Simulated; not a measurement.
**AlS radical: the potential curve near its minimum**

Aim: the potential curve near its minimum, for AlS radical, with the cost of each level. Spin multiplicity 2.

Computed with an electronic-structure code (the levels named in each step, unless a step's input says otherwise).

**What was measured.**

From a printed reference work, data compilation, for the gas of AlS: rotational constant 0.280037 cm⁻¹.

The results are compared with them further down.

## Step 1: Starting point

Bond lengths: Al1–S2 2.081 Å.

As a file:

```xyz
2

Al    0.0000    0.0000    0.0000
S     0.0000    0.0000    2.0813
```

## Step 2: A rough first relaxation, PBE-D4/def2-SVP

This run stands in another session on the same molecule. It ended at:

```xyz
2

Al    0.0000    0.0000    0.0134
S     0.0000    0.0000    2.0678
```

## Step 3: Relaxation, PBE0-D4/def2-TZVPP

This run stands in another session on the same molecule. It ended at:

```xyz
2

Al    0.0000    0.0000    0.0249
S     0.0000    0.0000    2.0563
```

## Step 4: Bond length 1.7876 Å, PBE0-D4/def2-QZVPP

Input file input.yaml:

```yaml
crystal:
  periodic: [false, false, false]
  atoms:
    - { symbol: Al, position_ang: [0.0, 0.0, 0.0] }
    - { symbol: S, position_ang: [0.0, 0.0, 1.7876] }
magnetization:
  spin_polarized: true
  initial_magnetization: 1
basis:
  gaussian: { orbitals: def2-QZVPP.json }
hamiltonian:
  xc: pbe0
  dispersion: d4
```

The run is started by

```
$ dft run input.yaml --threads 2 --pin off --max-ram 5120MiB --backend cpu --events-out ev --progress --plain --runs-dir out
```

Standard output, shortened:

```text
Warning: RAYON_NUM_THREADS=2 ignored (pool sized by the plan → 2); use --threads N
[...]
Functional definition: PBE0
[...]
773 factors; their error is unknown
[...]
mean field -17425.19267023 eV, -640.3640194111 hartree, gradient 1.6e-5 eV, S^2 0.755132; 0 other end points of the search recorded, 0 dependent functions left out
reference -17425.19269549 eV, -640.3640203393 hartree; 15, 14 occupied and 125, 126 virtual orbitals, 773 factors
Total energy: -17425.23347263 eV, -640.3655188718 hartree
```

Run time: 4.6 s. Hardware: 2 threads of Intel Xeon at 2.50GHz (Skylake/Cascade Lake), shared host; peak memory 0.26 GiB.

## Step 5: Bond length 1.8689 Å, PBE0-D4/def2-QZVPP

Changes to input.yaml since step 4:

```diff
@@ -4,3 +4,3 @@
     - { symbol: Al, position_ang: [0.0, 0.0, 0.0] }
-    - { symbol: S, position_ang: [0.0, 0.0, 1.7876] }
+    - { symbol: S, position_ang: [0.0, 0.0, 1.8689] }
 magnetization:
```

The run is started by

```
$ dft run input.yaml --threads 2 --pin off --max-ram 5120MiB --backend cpu --events-out ev --progress --plain --runs-dir out
```

Standard output, shortened:

```text
Warning: RAYON_NUM_THREADS=2 ignored (pool sized by the plan → 2); use --threads N
[...]
[... 1 set-up line as earlier in the session ...]
[...]
773 factors; their error is unknown
[...]
mean field -17425.75052136 eV, -640.3845200622 hartree, gradient 2.6e-5 eV, S^2 0.755843; 0 other end points of the search recorded, 0 dependent functions left out
reference -17425.75054685 eV, -640.3845209988 hartree; 15, 14 occupied and 125, 126 virtual orbitals, 773 factors
Total energy: -17425.79128030 eV, -640.3860179254 hartree
```

It took 4.8 s on 2 threads of Intel Xeon at 2.50GHz (Skylake/Cascade Lake), shared host; peak memory 0.26 GiB.

## Step 6: Bond length 1.94 Å, PBE0-D4/def2-QZVPP

Changes to input.yaml since step 5:

```diff
@@ -4,3 +4,3 @@
     - { symbol: Al, position_ang: [0.0, 0.0, 0.0] }
-    - { symbol: S, position_ang: [0.0, 0.0, 1.8689] }
+    - { symbol: S, position_ang: [0.0, 0.0, 1.94] }
 magnetization:
```

The run is started by

```
$ dft run input.yaml --threads 2 --pin off --max-ram 5120MiB --backend cpu --events-out ev --progress --plain --runs-dir out
```

Standard output, shortened:

```text
Warning: RAYON_NUM_THREADS=2 ignored (pool sized by the plan → 2); use --threads N
[...]
[... 1 set-up line as earlier in the session ...]
[...]
773 factors; their error is unknown
[...]
mean field -17426.00246455 eV, -640.3937788035 hartree, gradient 3.2e-5 eV, S^2 0.756604; 1 other end points of the search recorded, 0 dependent functions left out
reference -17426.00249020 eV, -640.3937797463 hartree; 15, 14 occupied and 125, 126 virtual orbitals, 773 factors
Total energy: -17426.04317963 eV, -640.3952750549 hartree
```

Run time: 5.1 s. Hardware: 2 threads of Intel Xeon at 2.50GHz (Skylake/Cascade Lake), shared host; peak memory 0.26 GiB.

## Step 7: Bond length 1.9908 Å, PBE0-D4/def2-QZVPP

Changes to input.yaml since step 6:

```diff
@@ -4,3 +4,3 @@
     - { symbol: Al, position_ang: [0.0, 0.0, 0.0] }
-    - { symbol: S, position_ang: [0.0, 0.0, 1.94] }
+    - { symbol: S, position_ang: [0.0, 0.0, 1.9908] }
 magnetization:
```

The run is started by

```
$ dft run input.yaml --threads 2 --pin off --max-ram 5120MiB --backend cpu --events-out ev --progress --plain --runs-dir out
```

Standard output, shortened:

```text
Warning: RAYON_NUM_THREADS=2 ignored (pool sized by the plan → 2); use --threads N
[...]
[... 1 set-up line as earlier in the session ...]
[...]
773 factors; their error is unknown
[...]
mean field -17426.08154666 eV, -640.3966850176 hartree, gradient 3.1e-5 eV, S^2 0.757267; 1 other end points of the search recorded, 0 dependent functions left out
reference -17426.08157242 eV, -640.3966859640 hartree; 15, 14 occupied and 125, 126 virtual orbitals, 773 factors
Total energy: -17426.12222647 eV, -640.3981799728 hartree
```

Run time: 5.6 s. Hardware: 2 threads of Intel Xeon at 2.50GHz (Skylake/Cascade Lake), shared host; peak memory 0.27 GiB.

## Step 8: Bond length 2.0314 Å, PBE0-D4/def2-QZVPP

Changes to input.yaml since step 7:

```diff
@@ -4,3 +4,3 @@
     - { symbol: Al, position_ang: [0.0, 0.0, 0.0] }
-    - { symbol: S, position_ang: [0.0, 0.0, 1.9908] }
+    - { symbol: S, position_ang: [0.0, 0.0, 2.0314] }
 magnetization:
```

The run is started by

```
$ dft run input.yaml --threads 2 --pin off --max-ram 5120MiB --backend cpu --events-out ev --progress --plain --runs-dir out
```

Standard output, shortened:

```text
Warning: RAYON_NUM_THREADS=2 ignored (pool sized by the plan → 2); use --threads N
[...]
[... 1 set-up line as earlier in the session ...]
[...]
773 factors; their error is unknown
[...]
mean field -17426.09749458 eV, -640.3972710927 hartree, gradient 1.1e-5 eV, S^2 0.757893; 1 other end points of the search recorded, 0 dependent functions left out
reference -17426.09752040 eV, -640.3972720416 hartree; 15, 14 occupied and 125, 126 virtual orbitals, 773 factors
Total energy: -17426.13814356 eV, -640.3987649151 hartree
```

Run time: 5.6 s. Hardware: 2 threads of Intel Xeon at 2.50GHz (Skylake/Cascade Lake), shared host; peak memory 0.26 GiB.

## Step 9: Bond length 2.0822 Å, PBE0-D4/def2-QZVPP

Changes to input.yaml since step 8:

```diff
@@ -4,3 +4,3 @@
     - { symbol: Al, position_ang: [0.0, 0.0, 0.0] }
-    - { symbol: S, position_ang: [0.0, 0.0, 2.0314] }
+    - { symbol: S, position_ang: [0.0, 0.0, 2.0822] }
 magnetization:
```

The run is started by

```
$ dft run input.yaml --threads 2 --pin off --max-ram 5120MiB --backend cpu --events-out ev --progress --plain --runs-dir out
```

Standard output, shortened:

```text
Warning: RAYON_NUM_THREADS=2 ignored (pool sized by the plan → 2); use --threads N
[...]
[... 1 set-up line as earlier in the session ...]
[...]
773 factors; their error is unknown
[...]
mean field -17426.07034946 eV, -640.3962735279 hartree, gradient 1.6e-5 eV, S^2 0.758824; 1 other end points of the search recorded, 0 dependent functions left out
reference -17426.07037535 eV, -640.3962744793 hartree; 15, 14 occupied and 125, 126 virtual orbitals, 773 factors
Total energy: -17426.11095629 eV, -640.3977658013 hartree
```

Run time: 5.5 s. Hardware: 2 threads of Intel Xeon at 2.50GHz (Skylake/Cascade Lake), shared host; peak memory 0.26 GiB.

## Step 10: Bond length 2.1431 Å, PBE0-D4/def2-QZVPP

Changes to input.yaml since step 9:

```diff
@@ -4,3 +4,3 @@
     - { symbol: Al, position_ang: [0.0, 0.0, 0.0] }
-    - { symbol: S, position_ang: [0.0, 0.0, 2.0822] }
+    - { symbol: S, position_ang: [0.0, 0.0, 2.1431] }
 magnetization:
```

The run is started by

```
$ dft run input.yaml --threads 2 --pin off --max-ram 5120MiB --backend cpu --events-out ev --progress --plain --runs-dir out
```

Standard output, shortened:

```text
Warning: RAYON_NUM_THREADS=2 ignored (pool sized by the plan → 2); use --threads N
[...]
[... 1 set-up line as earlier in the session ...]
[...]
773 factors; their error is unknown
[...]
mean field -17425.98467295 eV, -640.3931249741 hartree, gradient 2.0e-5 eV, S^2 0.760192; 1 other end points of the search recorded, 0 dependent functions left out
reference -17425.98469891 eV, -640.3931259281 hartree; 15, 14 occupied and 125, 126 virtual orbitals, 773 factors
Total energy: -17426.02522364 eV, -640.3946151846 hartree
```

Wall time 6.4 s (2 threads of Intel Xeon at 2.50GHz (Skylake/Cascade Lake), shared host); peak memory 0.27 GiB.

## Step 11: Bond length 2.2142 Å, PBE0-D4/def2-QZVPP

Changes to input.yaml since step 10:

```diff
@@ -4,3 +4,3 @@
     - { symbol: Al, position_ang: [0.0, 0.0, 0.0] }
-    - { symbol: S, position_ang: [0.0, 0.0, 2.1431] }
+    - { symbol: S, position_ang: [0.0, 0.0, 2.2142] }
 magnetization:
```

The run is started by

```
$ dft run input.yaml --threads 2 --pin off --max-ram 5120MiB --backend cpu --events-out ev --progress --plain --runs-dir out
```

Standard output, shortened:

```text
Warning: RAYON_NUM_THREADS=2 ignored (pool sized by the plan → 2); use --threads N
[...]
[... 1 set-up line as earlier in the session ...]
[...]
773 factors; their error is unknown
[...]
mean field -17425.83291727 eV, -640.3875480558 hartree, gradient 1.6e-5 eV, S^2 0.762128; 1 other end points of the search recorded, 0 dependent functions left out
reference -17425.83294330 eV, -640.3875490125 hartree; 15, 14 occupied and 125, 126 virtual orbitals, 773 factors
Total energy: -17425.87339432 eV, -640.3890355600 hartree
```

Wall time 10 s (2 threads of Intel Xeon at 2.50GHz (Skylake/Cascade Lake), shared host); peak memory 0.37 GiB.

## Step 12: Bond length 2.3158 Å, PBE0-D4/def2-QZVPP

Changes to input.yaml since step 11:

```diff
@@ -4,3 +4,3 @@
     - { symbol: Al, position_ang: [0.0, 0.0, 0.0] }
-    - { symbol: S, position_ang: [0.0, 0.0, 2.2142] }
+    - { symbol: S, position_ang: [0.0, 0.0, 2.3158] }
 magnetization:
```

The run is started by

```
$ dft run input.yaml --threads 2 --pin off --max-ram 5120MiB --backend cpu --events-out ev --progress --plain --runs-dir out
```

Standard output, shortened:

```text
Warning: RAYON_NUM_THREADS=2 ignored (pool sized by the plan → 2); use --threads N
[...]
[... 1 set-up line as earlier in the session ...]
[...]
773 factors; their error is unknown
[...]
mean field -17425.55867836 eV, -640.3774699617 hartree, gradient 6.2e-6 eV, S^2 0.765225; 1 other end points of the search recorded, 0 dependent functions left out
reference -17425.55870450 eV, -640.3774709225 hartree; 15, 14 occupied and 125, 126 virtual orbitals, 773 factors
Total energy: -17425.59903502 eV, -640.3789530418 hartree
```

It took 11 s on 2 threads of Intel Xeon at 2.50GHz (Skylake/Cascade Lake), shared host; peak memory 0.37 GiB.

## Step 13: Bond length 1.7876 Å, PBE-D4/def2-QZVPP

Input file input.yaml:

```yaml
crystal:
  periodic: [false, false, false]
  atoms:
    - { symbol: Al, position_ang: [0.0, 0.0, 0.0] }
    - { symbol: S, position_ang: [0.0, 0.0, 1.7876] }
magnetization:
  spin_polarized: true
  initial_magnetization: 1
basis:
  gaussian: { orbitals: def2-QZVPP.json }
hamiltonian:
  xc: pbe
  dispersion: d4
```

The run is started by

```
$ dft run input.yaml --threads 2 --pin off --max-ram 5120MiB --backend cpu --events-out ev --progress --plain --runs-dir out
```

Standard output, shortened:

```text
Warning: RAYON_NUM_THREADS=2 ignored (pool sized by the plan → 2); use --threads N
[...]
Functional definition: PBE
[...]
670 factors; their error is unknown
[...]
mean field -17423.82144671 eV, -640.3136278763 hartree, gradient 7.7e-5 eV, S^2 0.753925; 3 other end points of the search recorded, 0 dependent functions left out
reference -17423.82148016 eV, -640.3136291057 hartree; 15, 14 occupied and 125, 126 virtual orbitals, 670 factors
Total energy: -17423.87035929 eV, -640.3154253803 hartree
```

It took 4.7 s on 2 threads of Intel Xeon at 2.50GHz (Skylake/Cascade Lake), shared host; peak memory 0.24 GiB.

## Step 14: Bond length 1.8689 Å, PBE-D4/def2-QZVPP

Changes to input.yaml since step 13:

```diff
@@ -4,3 +4,3 @@
     - { symbol: Al, position_ang: [0.0, 0.0, 0.0] }
-    - { symbol: S, position_ang: [0.0, 0.0, 1.7876] }
+    - { symbol: S, position_ang: [0.0, 0.0, 1.8689] }
 magnetization:
```

The run is started by

```
$ dft run input.yaml --threads 2 --pin off --max-ram 5120MiB --backend cpu --events-out ev --progress --plain --runs-dir out
```

Standard output, shortened:

```text
Warning: RAYON_NUM_THREADS=2 ignored (pool sized by the plan → 2); use --threads N
[...]
[... 1 set-up line as earlier in the session ...]
[...]
670 factors; their error is unknown
[...]
mean field -17424.40961714 eV, -640.3352427407 hartree, gradient 9.0e-5 eV, S^2 0.754322; 3 other end points of the search recorded, 0 dependent functions left out
reference -17424.40965080 eV, -640.3352439777 hartree; 15, 14 occupied and 125, 126 virtual orbitals, 670 factors
Total energy: -17424.45846346 eV, -640.3370378099 hartree
```

Run time: 5.4 s. Hardware: 2 threads of Intel Xeon at 2.50GHz (Skylake/Cascade Lake), shared host; peak memory 0.24 GiB.

## Step 15: Bond length 1.94 Å, PBE-D4/def2-QZVPP

Changes to input.yaml since step 14:

```diff
@@ -4,3 +4,3 @@
     - { symbol: Al, position_ang: [0.0, 0.0, 0.0] }
-    - { symbol: S, position_ang: [0.0, 0.0, 1.8689] }
+    - { symbol: S, position_ang: [0.0, 0.0, 1.94] }
 magnetization:
```

The run is started by

```
$ dft run input.yaml --threads 2 --pin off --max-ram 5120MiB --backend cpu --events-out ev --progress --plain --runs-dir out
```

Standard output, shortened:

```text
Warning: RAYON_NUM_THREADS=2 ignored (pool sized by the plan → 2); use --threads N
[...]
[... 1 set-up line as earlier in the session ...]
[...]
670 factors; their error is unknown
[...]
mean field -17424.68914869 eV, -640.3455153359 hartree, gradient 4.5e-6 eV, S^2 0.754667; 3 other end points of the search recorded, 0 dependent functions left out
reference -17424.68918249 eV, -640.3455165781 hartree; 15, 14 occupied and 125, 126 virtual orbitals, 670 factors
Total energy: -17424.73792714 eV, -640.3473079107 hartree
```

Run time: 5.1 s. Hardware: 2 threads of Intel Xeon at 2.50GHz (Skylake/Cascade Lake), shared host; peak memory 0.24 GiB.

## Step 16: Bond length 1.9908 Å, PBE-D4/def2-QZVPP

Changes to input.yaml since step 15:

```diff
@@ -4,3 +4,3 @@
     - { symbol: Al, position_ang: [0.0, 0.0, 0.0] }
-    - { symbol: S, position_ang: [0.0, 0.0, 1.94] }
+    - { symbol: S, position_ang: [0.0, 0.0, 1.9908] }
 magnetization:
```

The run is started by

```
$ dft run input.yaml --threads 2 --pin off --max-ram 5120MiB --backend cpu --events-out ev --progress --plain --runs-dir out
```

Standard output, shortened:

```text
Warning: RAYON_NUM_THREADS=2 ignored (pool sized by the plan → 2); use --threads N
[...]
[... 1 set-up line as earlier in the session ...]
[...]
670 factors; their error is unknown
[...]
mean field -17424.78785495 eV, -640.3491427238 hartree, gradient 4.9e-5 eV, S^2 0.754913; 3 other end points of the search recorded, 0 dependent functions left out
reference -17424.78788883 eV, -640.3491439691 hartree; 15, 14 occupied and 125, 126 virtual orbitals, 670 factors
Total energy: -17424.83657824 eV, -640.3509332717 hartree
```

It took 5.5 s on 2 threads of Intel Xeon at 2.50GHz (Skylake/Cascade Lake), shared host; peak memory 0.24 GiB.

## Step 17: Bond length 2.0314 Å, PBE-D4/def2-QZVPP

Changes to input.yaml since step 16:

```diff
@@ -4,3 +4,3 @@
     - { symbol: Al, position_ang: [0.0, 0.0, 0.0] }
-    - { symbol: S, position_ang: [0.0, 0.0, 1.9908] }
+    - { symbol: S, position_ang: [0.0, 0.0, 2.0314] }
 magnetization:
```

The run is started by

```
$ dft run input.yaml --threads 2 --pin off --max-ram 5120MiB --backend cpu --events-out ev --progress --plain --runs-dir out
```

Standard output, shortened:

```text
Warning: RAYON_NUM_THREADS=2 ignored (pool sized by the plan → 2); use --threads N
[...]
[... 1 set-up line as earlier in the session ...]
[...]
670 factors; their error is unknown
[...]
mean field -17424.81908213 eV, -640.3502903015 hartree, gradient 6.1e-5 eV, S^2 0.755113; 4 other end points of the search recorded, 0 dependent functions left out
reference -17424.81911607 eV, -640.3502915489 hartree; 15, 14 occupied and 125, 126 virtual orbitals, 670 factors
Total energy: -17424.86775687 eV, -640.3520790654 hartree
```

It took 5.8 s on 2 threads of Intel Xeon at 2.50GHz (Skylake/Cascade Lake), shared host; peak memory 0.24 GiB.

## Step 18: Bond length 2.0822 Å, PBE-D4/def2-QZVPP

Changes to input.yaml since step 17:

```diff
@@ -4,3 +4,3 @@
     - { symbol: Al, position_ang: [0.0, 0.0, 0.0] }
-    - { symbol: S, position_ang: [0.0, 0.0, 2.0314] }
+    - { symbol: S, position_ang: [0.0, 0.0, 2.0822] }
 magnetization:
```

The run is started by

```
$ dft run input.yaml --threads 2 --pin off --max-ram 5120MiB --backend cpu --events-out ev --progress --plain --runs-dir out
```

Standard output, shortened:

```text
Warning: RAYON_NUM_THREADS=2 ignored (pool sized by the plan → 2); use --threads N
[...]
[... 1 set-up line as earlier in the session ...]
[...]
670 factors; their error is unknown
[...]
mean field -17424.81015209 eV, -640.3499621288 hartree, gradient 1.5e-5 eV, S^2 0.755373; 4 other end points of the search recorded, 0 dependent functions left out
reference -17424.81018610 eV, -640.3499633786 hartree; 15, 14 occupied and 125, 126 virtual orbitals, 670 factors
Total energy: -17424.85876001 eV, -640.3517484367 hartree
```

Wall time 6.5 s (2 threads of Intel Xeon at 2.50GHz (Skylake/Cascade Lake), shared host); peak memory 0.25 GiB.

## Step 19: Bond length 2.1431 Å, PBE-D4/def2-QZVPP

Changes to input.yaml since step 18:

```diff
@@ -4,3 +4,3 @@
     - { symbol: Al, position_ang: [0.0, 0.0, 0.0] }
-    - { symbol: S, position_ang: [0.0, 0.0, 2.0822] }
+    - { symbol: S, position_ang: [0.0, 0.0, 2.1431] }
 magnetization:
```

The run is started by

```
$ dft run input.yaml --threads 2 --pin off --max-ram 5120MiB --backend cpu --events-out ev --progress --plain --runs-dir out
```

Standard output, shortened:

```text
Warning: RAYON_NUM_THREADS=2 ignored (pool sized by the plan → 2); use --threads N
[...]
[... 1 set-up line as earlier in the session ...]
[...]
670 factors; their error is unknown
[...]
mean field -17424.74438442 eV, -640.3475452116 hartree, gradient 3.4e-5 eV, S^2 0.755712; 4 other end points of the search recorded, 0 dependent functions left out
reference -17424.74441851 eV, -640.3475464641 hartree; 15, 14 occupied and 125, 126 virtual orbitals, 670 factors
Total energy: -17424.79290258 eV, -640.3493282209 hartree
```

Wall time 6.4 s (2 threads of Intel Xeon at 2.50GHz (Skylake/Cascade Lake), shared host); peak memory 0.24 GiB.

## Step 20: Bond length 2.2142 Å, PBE-D4/def2-QZVPP

Changes to input.yaml since step 19:

```diff
@@ -4,3 +4,3 @@
     - { symbol: Al, position_ang: [0.0, 0.0, 0.0] }
-    - { symbol: S, position_ang: [0.0, 0.0, 2.1431] }
+    - { symbol: S, position_ang: [0.0, 0.0, 2.2142] }
 magnetization:
```

The run is started by

```
$ dft run input.yaml --threads 2 --pin off --max-ram 5120MiB --backend cpu --events-out ev --progress --plain --runs-dir out
```

Standard output, shortened:

```text
Warning: RAYON_NUM_THREADS=2 ignored (pool sized by the plan → 2); use --threads N
[...]
[... 1 set-up line as earlier in the session ...]
[...]
670 factors; their error is unknown
[...]
mean field -17424.61235763 eV, -640.3426933163 hartree, gradient 2.1e-5 eV, S^2 0.756165; 4 other end points of the search recorded, 0 dependent functions left out
reference -17424.61239180 eV, -640.3426945721 hartree; 15, 14 occupied and 125, 126 virtual orbitals, 670 factors
Total energy: -17424.66075673 eV, -640.3444719504 hartree
```

It took 6.2 s on 2 threads of Intel Xeon at 2.50GHz (Skylake/Cascade Lake), shared host; peak memory 0.24 GiB.

## Step 21: Bond length 2.3158 Å, PBE-D4/def2-QZVPP

Changes to input.yaml since step 20:

```diff
@@ -4,3 +4,3 @@
     - { symbol: Al, position_ang: [0.0, 0.0, 0.0] }
-    - { symbol: S, position_ang: [0.0, 0.0, 2.2142] }
+    - { symbol: S, position_ang: [0.0, 0.0, 2.3158] }
 magnetization:
```

The run is started by

```
$ dft run input.yaml --threads 2 --pin off --max-ram 5120MiB --backend cpu --events-out ev --progress --plain --runs-dir out
```

Standard output, shortened:

```text
Warning: RAYON_NUM_THREADS=2 ignored (pool sized by the plan → 2); use --threads N
[...]
[... 1 set-up line as earlier in the session ...]
[...]
670 factors; their error is unknown
[...]
mean field -17424.35847985 eV, -640.3333634802 hartree, gradient 7.3e-6 eV, S^2 0.756952; 4 other end points of the search recorded, 0 dependent functions left out
reference -17424.35851417 eV, -640.3333647412 hartree; 15, 14 occupied and 125, 126 virtual orbitals, 670 factors
Total energy: -17424.40668080 eV, -640.3351348324 hartree
```

Wall time 9.2 s (2 threads of Intel Xeon at 2.50GHz (Skylake/Cascade Lake), shared host); peak memory 0.26 GiB.

## Step 22: Bond length 1.7876 Å, r2SCAN-D4/def2-QZVPP

Input file input.yaml:

```yaml
crystal:
  periodic: [false, false, false]
  atoms:
    - { symbol: Al, position_ang: [0.0, 0.0, 0.0] }
    - { symbol: S, position_ang: [0.0, 0.0, 1.7876] }
magnetization:
  spin_polarized: true
  initial_magnetization: 1
basis:
  gaussian: { orbitals: def2-QZVPP.json }
hamiltonian:
  xc: r2scan
  dispersion: d4
```

The run is started by

```
$ dft run input.yaml --threads 2 --pin off --max-ram 5120MiB --backend cpu --events-out ev --progress --plain --runs-dir out
```

Standard output, shortened:

```text
Warning: RAYON_NUM_THREADS=2 ignored (pool sized by the plan → 2); use --threads N
[...]
Functional definition: r2SCAN
[...]
670 factors; their error is unknown
[...]
mean field -17430.64121535 eV, -640.5642497512 hartree, gradient 3.5e-5 eV, S^2 0.756260; 0 other end points of the search recorded, 0 dependent functions left out
reference -17430.64123094 eV, -640.5642503242 hartree; 15, 14 occupied and 125, 126 virtual orbitals, 670 factors
Total energy: -17430.64993827 eV, -640.5645703126 hartree
```

Wall time 5.4 s (2 threads of Intel Xeon at 2.50GHz (Skylake/Cascade Lake), shared host); peak memory 0.2 GiB.

[end of part 1 of 3]
